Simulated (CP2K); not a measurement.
**PBE/DZVP-MOLOPT-SR-GTH (core potential) run of C2HF3 (trifluoroethylene)**

Aim: the vertical ionisation energy of C2HF3 (trifluoroethylene) at PBE/DZVP-MOLOPT-SR-GTH (core potential), from 2 runs. 

The results are computed with CP2K 2026.2.

**What is known from experiment.**

A reference work gives 0 K onsets for three dissociative photoionization channels of the gas. Formation of CHF₂⁺ + CF begins at 13.856 ± 0.007 eV, of CF⁺ + CHF₂ at 14.16 ± 0.03 eV, and of CHF⁺ + CF₂ at 14.54 ± 0.02 eV [1]. The first two channels give the same pair of fragments, which requires an atom to migrate between the carbons before the C–C bond breaks, and differ only in which fragment carries the charge, so their separation of 0.30 eV is the amount by which the ionisation energy of CF exceeds that of CHF₂. All three onsets include zero-point energy. The fragments hold less of it than the parent molecule, which places the onsets below purely electronic reaction energies by roughly 0.1–0.3 eV, more than the quoted uncertainties.

The gas-phase enthalpy of formation derived from photoionization onsets is −494.6 ± 4.8 kJ/mol at 0 K and −499.9 ± 4.8 kJ/mol at 298 K [1]. These are one determination expressed at two temperatures, not two independent results.

Reference works also give a first ionisation potential of 10.14 eV [2] and a proton affinity of 699.4 kJ/mol [3], the latter being the enthalpy released when the molecule takes up a proton.

For the magnitude of the electric dipole moment, two reference works give 1.32 D [4] and 1.40 D [5], a difference of 0.08 D, or about 6%. The higher value carries a lower accuracy grade in its source.

Sources

[1] a printed reference work, on dissociative photoionization thermochemistry of fluorinated ethenes
[2] a printed reference work, on ionization potentials of molecular species
[3] a printed reference work, on gas-phase proton affinities of small molecules
[4] a printed reference work, on electric dipole moments of small molecules
[5] a printed reference work, on selected electric dipole moments of small molecules

The runs below aren't set against these values.

**1. Starting point**

C2HF3: 6 atoms, total charge 0, spin state singlet. As SMILES, `FC=C(F)F`. The coordinates come from a PBE0-D4/def2-TZVP relaxation.

Bond lengths: F1–C2 1.332 Å, C2–C3 1.320 Å, C3–F4 1.308 Å, C3–F5 1.312 Å, C2–H6 1.080 Å. Angles: F1–C2–C3 120.8°, C2–C3–F4 125.2°, C2–C3–F5 122.9°, F4–C3–F5 111.9°, F1–C2–H6 116.4°, C3–C2–H6 122.8°.

**2. The energy at PBE/DZVP-MOLOPT-SR-GTH (core potential)**

File molecule.xyz:

```xyz
6

F     -0.886000    -0.775600     1.311900
C     -0.353300     0.181600     0.553600
C      0.342700    -0.121300    -0.526600
F      0.577800    -1.334100    -0.955300
F      0.885500     0.787000    -1.303100
H     -0.524600     1.198400     0.873400
```

File gas.inp:

```
&FORCE_EVAL
  METHOD QS
  &DFT
    BASIS_SET_FILE_NAME BASIS_MOLOPT
    POTENTIAL_FILE_NAME GTH_POTENTIALS
    CHARGE 0
    MULTIPLICITY 1
    &QS
      METHOD GPW
      EPS_DEFAULT 1.0E-10
    &END QS
    # plane-wave cutoff in Ry
    &MGRID
      CUTOFF 400
      REL_CUTOFF 50
      NGRIDS 4
    &END MGRID
    &POISSON
      PERIODIC NONE
      POISSON_SOLVER MULTIPOLE
    &END POISSON
    # self-consistent field
    &SCF
      SCF_GUESS ATOMIC
      EPS_SCF 1.0E-06
      MAX_SCF 40
      &OT ON
        MINIMIZER DIIS
        PRECONDITIONER FULL_ALL
      &END OT
      &OUTER_SCF
        EPS_SCF 1.0E-06
        MAX_SCF 5
      &END OUTER_SCF
    &END SCF
    &XC
      &XC_FUNCTIONAL PBE
      &END XC_FUNCTIONAL
    &END XC
    &PRINT
      &MOMENTS
        PERIODIC F
        REFERENCE COM
        MAX_MOMENT 1
      &END MOMENTS
      &MO_CUBES
        NLUMO 5
        NHOMO -1
        WRITE_CUBE F
      &END MO_CUBES
      &HIRSHFELD OFF
      &END HIRSHFELD
    &END PRINT
  &END DFT
  &SUBSYS
    # vacuum box
    &CELL
      ABC [angstrom] 8.8 9.5 9.6
      PERIODIC NONE
    &END CELL
    &TOPOLOGY
      COORD_FILE_NAME molecule.xyz
      COORD_FILE_FORMAT XYZ
      &CENTER_COORDINATES
      &END CENTER_COORDINATES
    &END TOPOLOGY
    &KIND F
      BASIS_SET DZVP-MOLOPT-SR-GTH-q7
      POTENTIAL GTH-PBE-q7
    &END KIND
    &KIND C
      BASIS_SET DZVP-MOLOPT-SR-GTH-q4
      POTENTIAL GTH-PBE-q4
    &END KIND
    &KIND H
      BASIS_SET DZVP-MOLOPT-SR-GTH-q1
      POTENTIAL GTH-PBE-q1
    &END KIND
  &END SUBSYS
&END FORCE_EVAL

&GLOBAL
  PROJECT gas
  RUN_TYPE ENERGY
  PRINT_LEVEL MEDIUM
&END GLOBAL
```

Command:

```sh
OMP_NUM_THREADS=1 cp2k.psmp -i gas.inp > gas.out 2>&1
```

The log of the run:

```text
CP2K| version string:                                       CP2K version 2026.2
[...]
 GLOBAL| Method name                                                        CP2K
[...]
 GLOBAL| Run type                                                         ENERGY
[...]
 DFT| Spin restricted Kohn-Sham (RKS) calculation                            RKS
 DFT| Multiplicity                                                             1
[...]
 DFT| Charge                                                                   0
[...]
 FUNCTIONAL| PBE:
 QS| Method:                                                                 GPW
[...]
 QS| Density cutoff [a.u.]:                                                200.0
[...]
 QS| Relative density cutoff [a.u.]:                                        25.0
[...]
                             - Atoms:                                          6
[...]
                             - Spherical basis functions:                     70
[...]
 Number of electrons:                                                         30
[...]
     1 OT DIIS     0.15E+00    0.9     0.17298568       -82.1126914653 -8.21E+01
[...]
    38 OT DIIS     0.15E+00    0.9     0.00000098       -84.6498688373 -5.07E-11
  *** SCF run converged in    38 steps ***
[...]
  Overlap energy of the core charge distribution:               0.00000163049690
  Self energy of the core charge distribution:               -221.01778797948839
  Core Hamiltonian energy:                                     63.33485315938604
  Hartree energy:                                              90.84448842647231
  Exchange-correlation energy:                                -17.81142407411795
  Total energy:                                               -84.64986883725109
[...]
                     Mulliken Population Analysis
 #  Atom  Element  Kind  Atomic population                           Net charge
       1     F        1          7.149147                             -0.149147
       2     C        2          3.932473                              0.067527
       3     C        2          3.762200                              0.237800
       4     F        1          7.108555                             -0.108555
       5     F        1          7.116229                             -0.116229
       6     H        3          0.931396                              0.068604
 # Total charge                             30.000000                  0.000000
[...]
  Dipole moment [Debye]
    X= -0.7386744E-01 Y=  0.1097722E+01 Z=  0.1751021E+00  Total=      1.1140510
[...]
 HOMO - LUMO gap [eV] :    5.725782
 ENERGY| Total FORCE_EVAL ( QS ) energy [hartree]            -84.649868837251091
[...]
```

It took 38 s on 1 thread of Arm Neoverse V1, shared host; peak memory 0.67 GiB.

**3. The doublet cation**

File molecule.inp:

```
&GLOBAL
  PROJECT molecule
  RUN_TYPE ENERGY
  PRINT_LEVEL MEDIUM
&END GLOBAL

&FORCE_EVAL
  METHOD QUICKSTEP
  &DFT
    BASIS_SET_FILE_NAME BASIS_MOLOPT
    POTENTIAL_FILE_NAME GTH_POTENTIALS
    CHARGE 1
    MULTIPLICITY 2
    UKS T
    &QS
      METHOD GPW
      EPS_DEFAULT 1.0E-10
    &END QS
    &MGRID
      CUTOFF 400
      REL_CUTOFF 50
      NGRIDS 4
    &END MGRID
    &POISSON
      PERIODIC NONE
      POISSON_SOLVER MULTIPOLE
    &END POISSON
    &SCF
      SCF_GUESS ATOMIC
      EPS_SCF 1.0E-06
      MAX_SCF 30
      &OT
        MINIMIZER DIIS
        PRECONDITIONER FULL_ALL
      &END OT
      &OUTER_SCF
        EPS_SCF 1.0E-06
        MAX_SCF 8
      &END OUTER_SCF
    &END SCF
    &XC
      &XC_FUNCTIONAL PBE
      &END XC_FUNCTIONAL
    &END XC
    &PRINT
      &MOMENTS
        PERIODIC F
        REFERENCE COM
        MAX_MOMENT 1
      &END MOMENTS
      &MO_CUBES
        NLUMO 5
        NHOMO -1
        WRITE_CUBE F
      &END MO_CUBES
      &HIRSHFELD OFF
      &END HIRSHFELD
    &END PRINT
  &END DFT
  &SUBSYS
    &CELL
      ABC 8.8 9.5 9.6
      PERIODIC NONE
    &END CELL
    &COORD
      F     -0.886000    -0.775600     1.311900
      C     -0.353300     0.181600     0.553600
      C      0.342700    -0.121300    -0.526600
      F      0.577800    -1.334100    -0.955300
      F      0.885500     0.787000    -1.303100
      H     -0.524600     1.198400     0.873400
    &END COORD
    &TOPOLOGY
      &CENTER_COORDINATES
      &END CENTER_COORDINATES
    &END TOPOLOGY
    &KIND F
      BASIS_SET DZVP-MOLOPT-SR-GTH-q7
      POTENTIAL GTH-PBE-q7
    &END KIND
    &KIND C
      BASIS_SET DZVP-MOLOPT-SR-GTH-q4
      POTENTIAL GTH-PBE-q4
    &END KIND
    &KIND H
      BASIS_SET DZVP-MOLOPT-SR-GTH-q1
      POTENTIAL GTH-PBE-q1
    &END KIND
  &END SUBSYS
&END FORCE_EVAL
```

Command:

```sh
OMP_NUM_THREADS=1 cp2k.psmp molecule.inp > molecule.out
```

The log of the run:

```text
CP2K| version string:                                       CP2K version 2026.2
[...]
 GLOBAL| Method name                                                        CP2K
[...]
 GLOBAL| Run type                                                         ENERGY
[...]
 DFT| Spin unrestricted (spin-polarized) Kohn-Sham calculation               UKS
 DFT| Multiplicity                                                             2
[...]
 DFT| Charge                                                                   1
[...]
 FUNCTIONAL| PBE:
 QS| Method:                                                                 GPW
[...]
 QS| Density cutoff [a.u.]:                                                200.0
[...]
 QS| Relative density cutoff [a.u.]:                                        25.0
[...]
                             - Atoms:                                          6
[...]
                             - Spherical basis functions:                     70
[...]
 Number of electrons:                                                         15
[...]
     1 OT DIIS     0.15E+00    1.4     0.09352279       -81.8517955302 -8.19E+01
[...]
     2 OT DIIS     0.15E+00    1.5     0.00000079       -84.2801667289 -3.31E-10
  *** SCF run converged in     2 steps ***
[...]
  Overlap energy of the core charge distribution:               0.00000163049690
  Self energy of the core charge distribution:               -221.01778797948839
  Core Hamiltonian energy:                                     62.60408823038449
  Hartree energy:                                              91.52517578672349
  Exchange-correlation energy:                                -17.39164439706302
  Total energy:                                               -84.28016672894651
[...]
                     Mulliken Population Analysis
 #  Atom  Element  Kind  Atomic population (alpha,beta) Net charge  Spin moment
       1     F        1         3.538451     3.406790     0.054759     0.131661
       2     C        2         2.074878     1.627424     0.297698     0.447454
       3     C        2         1.938882     1.667187     0.393931     0.271695
       4     F        1         3.506637     3.427133     0.066230     0.079504
       5     F        1         3.508891     3.423735     0.067375     0.085156
       6     H        3         0.432261     0.447732     0.120007    -0.015470
 # Total charge and spin       15.000000    14.000000     1.000000     1.000000
[...]
  Dipole moment [Debye]
    X= -0.6681066E+00 Y=  0.2077060E+01 Z=  0.1138294E+01  Total=      2.4609463
[...]
 HOMO - LUMO gap [eV] :    3.376800
 ENERGY| Total FORCE_EVAL ( QS ) energy [hartree]            -84.280166728946512
[...]
```

Wall time 50 s (1 thread of Arm Neoverse V1, shared host); peak memory 0.84 GiB.

**4. Outcome**

At PBE/DZVP-MOLOPT-SR-GTH (core potential):

| quantity | value |
| --- | --- |
| singlet C2HF3: total energy | -84.64987 Eh |
| singlet C2HF3: dipole moment | 1.11 D |
| singlet C2HF3: HOMO energy | -6.18 eV |
| singlet C2HF3: LUMO energy | -0.46 eV |
| singlet C2HF3: HOMO–LUMO gap | 5.73 eV |
| doublet cation: total energy | -84.28017 Eh |
| doublet cation: HOMO energy (highest over α and β) | -15.18 eV |
| doublet cation: LUMO energy (lowest over α and β) | -13.89 eV |
| doublet cation: ⟨S²⟩ | 0.752 |
| vertical ionisation energy (to the doublet cation) | 10.060 eV |

The vertical ionisation energy comes to 10.06 eV (232 kcal/mol). The negative HOMO energy of the first species, 6.18 eV, lies 3.88 eV below that difference.
